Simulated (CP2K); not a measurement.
# H2Te (hydrogen telluride): a first try and a second

Wanted: energy and gradient of H2Te (hydrogen telluride), GFN1-xTB.

The results are computed with CP2K 2026.2.

6 further runs of the same task are left out: 2 that didn't finish, 4 set aside as unsound or not needed.

**What is known from experiment.**

Hydrogen telluride, H₂Te: measured properties of the free molecule

Q: How long is the Te–H bond?
A: Reference works give 1.653 Å for the gas, an r₀ value for the ground state from infrared spectroscopy [1], and 1.658 Å [5]. A third compiled figure, 169 pm [6], is old and too long; the usual length is about 1.66 Å. The two shorter values suit a general check of a computed geometry, but their 0.005 Å difference is not a fine test.

Q: What is the H–Te–H angle?
A: It is close to a right angle. Compiled values for the gas are 90.3° [2] and, for the r₀ structure, 90.2° [4]. An older value of 89.5 ± 1° [3] covers both within its uncertainty.

Q: What are the rotational constants?
A: For the ground vibrational level, a reference work lists A₀ = 6.248, B₀ = 6.097 and C₀ = 3.036 cm⁻¹ [4]. A₀ and B₀ differ by only 0.151 cm⁻¹, so the molecule is close to an oblate symmetric top.

Q: Where does the bending vibration lie?
A: The compiled value for ν₂ in the electronic ground state, X ¹A₁, is 860.79 cm⁻¹, from infrared spectroscopy of the gas [1]. This is an observed, anharmonic frequency; a calculated harmonic one should lie higher, by roughly 2 %.

Q: How much energy removes the first electron?
A: The first ionisation potential is 9.138 eV, a reference-work value taken from the limit of a Rydberg series in the ultraviolet absorption of the gas [1]. The matching calculated quantity is the energy difference between ion and molecule, not an orbital energy.

Sources

[1] a printed reference work, on molecular constants of electronic states of triatomic hydrides
[2] a printed reference work, on bond lengths and angles of gas-phase molecules
[3] a printed reference work, on bond angles and ionic crystal lattice energies
[4] a printed reference work, on rotational constants and geometry of small molecules
[5] a printed reference work, on equilibrium geometries of small hydride molecules
[6] a printed reference work, on bonding and hybridisation in main-group hydrides

This is context; the session makes no direct comparison.

### Step 1. The structure to begin with

H2Te: 3 atoms, total charge 0, spin state singlet. As SMILES, `[TeH2]`. Geometry: relaxed at PBE0-D4/def2-TZVP.

Bond lengths: Te1–H2 1.656 Å, Te1–H3 1.656 Å. Angles: H2–Te1–H3 90.4°.

### Step 2. First attempt

qs.inp

```
&FORCE_EVAL
    METHOD QUICKSTEP
    &DFT
        &QS
            METHOD XTB
            EPS_DEFAULT 1.0E-10
            &XTB
                GFN_TYPE 1
                CHECK_ATOMIC_CHARGES F
            &END XTB
        &END QS
        &POISSON
            PERIODIC NONE
            POISSON_SOLVER ANALYTIC
        &END POISSON
        &SCF
            SCF_GUESS ATOMIC
            EPS_SCF 1.0E-06
            MAX_SCF 4
            &OT
                MINIMIZER DIIS
                PRECONDITIONER FULL_ALL
            &END OT
        &END SCF
        &PRINT
            &MOMENTS
                PERIODIC F
                REFERENCE COM
                MAX_MOMENT 1
            &END MOMENTS
            &MO_CUBES
                NLUMO 5
                NHOMO -1
                WRITE_CUBE F
            &END MO_CUBES
            &HIRSHFELD OFF
            &END HIRSHFELD
        &END PRINT
    &END DFT
    &SUBSYS
        &CELL
            ABC 9.4 9.9 8.8
            PERIODIC NONE
        &END CELL
        &COORD
            Te     0.579000    -0.464000     0.259000
            H      0.251700     1.159200     0.266100
            H     -0.841600    -0.760100    -0.538300
        &END COORD
        &TOPOLOGY
            &CENTER_COORDINATES
            &END CENTER_COORDINATES
        &END TOPOLOGY
    &END SUBSYS
    &PRINT
        &FORCES ON
        &END FORCES
    &END PRINT
&END FORCE_EVAL

&GLOBAL
    PROJECT qs
    RUN_TYPE ENERGY_FORCE
    PRINT_LEVEL MEDIUM
&END GLOBAL
```

Command:

```
$ OMP_NUM_THREADS=1 cp2k.psmp -i qs.inp > qs.out 2>&1
```

Log:

```text
CP2K| version string:                                       CP2K version 2026.2
 CP2K| Input file name                                                    qs.inp

 GLOBAL| Basis set file name                                           BASIS_SET
 GLOBAL| Potential file name                                           POTENTIAL
 GLOBAL| Coordinate file name                                      __STD_INPUT__
 GLOBAL| Method name                                                        CP2K
 GLOBAL| Project name                                                         qs
 GLOBAL| Run type                                                   ENERGY_FORCE
 GLOBAL| FFT library                                                       FFTW3
 GLOBAL| Diagonalization library                                       ScaLAPACK
 GLOBAL| Global print level                                               MEDIUM
 GLOBAL| Total number of message passing processes                             1
 GLOBAL| Number of threads for this process                                    1
 GLOBAL| CPU model name                                 Intel(R) Xeon(R) 6975P-C

[... 37 lines left out ...]
 xTB| tblite SCC mixer min weight:                                     1.000E+00
 xTB| tblite SCC mixer max weight:                                     1.000E+05
 xTB| tblite SCC mixer weight factor:                                  1.000E-02
[... 116 lines left out ...]
  Step     Update method      Time    Convergence         Total energy    Change
[... 6 lines left out ...]
  Leaving inner SCF loop after reaching     4 steps.

  Core Hamiltonian energy:                                     -4.85369456090156
  Repulsive potential energy:                                   0.01047222858031
  Electronic energy:                                            0.00038999726482
  DFTB3 3rd order energy:                                      -0.00000587383336
  Dispersion energy:                                           -0.00037271931167
  Correction for halogen bonding:                               0.00000000000000

  Total energy:                                                -4.84321092820146

 *******************************************************************************
 *   ___                                                                       *
 *  /   \                                                                      *
 * [ABORT]                                                                     *
 *  \___/     SCF run NOT converged. To continue the calculation regardless,   *
 *    |             please set the keyword IGNORE_CONVERGENCE_FAILURE.         *
 *  O/|                                                                        *
 * /| |                                                                        *
 * / \                                                            qs_scf.F:702 *
 *******************************************************************************

 ===== Routine Calling Stack =====

            4 scf_env_do_scf
            3 qs_energies
            2 qs_forces
            1 CP2K
```

It took 0.9 s on 1 thread of Intel Xeon 6975P-C (Granite Rapids), shared host; peak memory 0.19 GiB.

### Step 3. What went wrong

The iterations ended before the threshold was met.

The telling line is `\___/     SCF run NOT converged. To continue the calculation regardless,`. The fault: few scf steps. Among its listed settings the sound run differs in this, and the input shows the rest: iteration cap 40 in place of 4; outer scf 10 in place of 0.

### Step 4. Second attempt

qs.inp

```
&GLOBAL
   PROJECT qs
   RUN_TYPE ENERGY_FORCE
   PRINT_LEVEL MEDIUM
&END GLOBAL
&FORCE_EVAL
   METHOD Quickstep
   &DFT
      CHARGE 0
      MULTIPLICITY 1
      &QS
         METHOD XTB
         EPS_DEFAULT 1.0E-10
         &XTB
            GFN_TYPE 1
            CHECK_ATOMIC_CHARGES F
         &END XTB
      &END QS
      &POISSON
         PERIODIC NONE
         POISSON_SOLVER ANALYTIC
      &END POISSON
      ! SCF settings
      &SCF
         SCF_GUESS ATOMIC
         EPS_SCF 1.0E-06
         MAX_SCF 40
         &OT ON
            MINIMIZER DIIS
            PRECONDITIONER FULL_ALL
         &END OT
         &OUTER_SCF
            EPS_SCF 1.0E-06
            MAX_SCF 10
         &END OUTER_SCF
      &END SCF
      ! extra output
      &PRINT
         &MOMENTS
            PERIODIC F
            REFERENCE COM
            MAX_MOMENT 1
         &END MOMENTS
         &MO_CUBES
            NLUMO 5
            NHOMO -1
            WRITE_CUBE F
         &END MO_CUBES
         &HIRSHFELD OFF
         &END HIRSHFELD
      &END PRINT
   &END DFT
   &SUBSYS
      &CELL
         ABC [angstrom] 9.4 9.9 8.8
         PERIODIC NONE
      &END CELL
      &COORD
         Te     0.579000    -0.464000     0.259000
         H      0.251700     1.159200     0.266100
         H     -0.841600    -0.760100    -0.538300
      &END COORD
      &TOPOLOGY
         &CENTER_COORDINATES
         &END CENTER_COORDINATES
      &END TOPOLOGY
   &END SUBSYS
   &PRINT
      &FORCES ON
      &END FORCES
   &END PRINT
&END FORCE_EVAL
```

Command:

```
$ OMP_NUM_THREADS=1 cp2k.psmp -i qs.inp > qs.out 2>&1
```

Log:

```text
CP2K| version string:                                       CP2K version 2026.2
[...]
 GLOBAL| Method name                                                        CP2K
[...]
 GLOBAL| Run type                                                   ENERGY_FORCE
[...]
                             - Atoms:                                          3
[...]
                             - Spherical basis functions:                     13
[...]
 Number of electrons:                                                          8
[...]
     1 OT DIIS     0.15E+00    0.0     0.01884681        -4.8421529543 -4.84E+00
[...]
     5 OT DIIS     0.15E+00    0.0     0.00000009        -4.8432109285 -3.07E-10
  *** SCF run converged in     5 steps ***
[...]
 TB_DIPOLE| Moment [Debye]         -0.24453300       0.18537631      -0.11058209
 TB_DIPOLE| Derivative [a.u.]       0.00000000       0.00000000       0.00000000
[...]
 ENERGY| Total FORCE_EVAL ( QS ) energy [hartree]             -4.843210928508085
 FORCES| Atomic forces [hartree/bohr]
 FORCES|   Atom     x               y               z               |f|
 FORCES|      1 -2.69906663E-03  2.09011181E-03 -1.21560229E-03   3.62370211E-03
 FORCES|      2  2.21442719E-04 -3.05807335E-03 -2.25878260E-04   3.07438945E-03
 FORCES|      3  2.47762391E-03  9.67961546E-04  1.44148055E-03   3.02546459E-03
 FORCES| Sum     1.99493200E-17  4.55364912E-18  2.12503626E-17
 FORCES| Total atomic force                                       2.95006610E-17
[...]
```

Run time: 0.9 s. Hardware: 1 thread of Intel Xeon 6975P-C (Granite Rapids), shared host; peak memory 0.19 GiB.

### Step 5. What came out

At GFN1-xTB:

| quantity | value |
| --- | --- |
| total energy | -4.84321 Eh |
| dipole moment (from atomic charges alone) | 0.33 D |
| HOMO energy | -9.74 eV |
| dispersion energy | -0.98 kJ/mol |
| largest force on an atom | 0.186 eV/Å |

What this shows: The dipole comes from point charges on the atoms alone, without atomic dipoles, so it is partial.
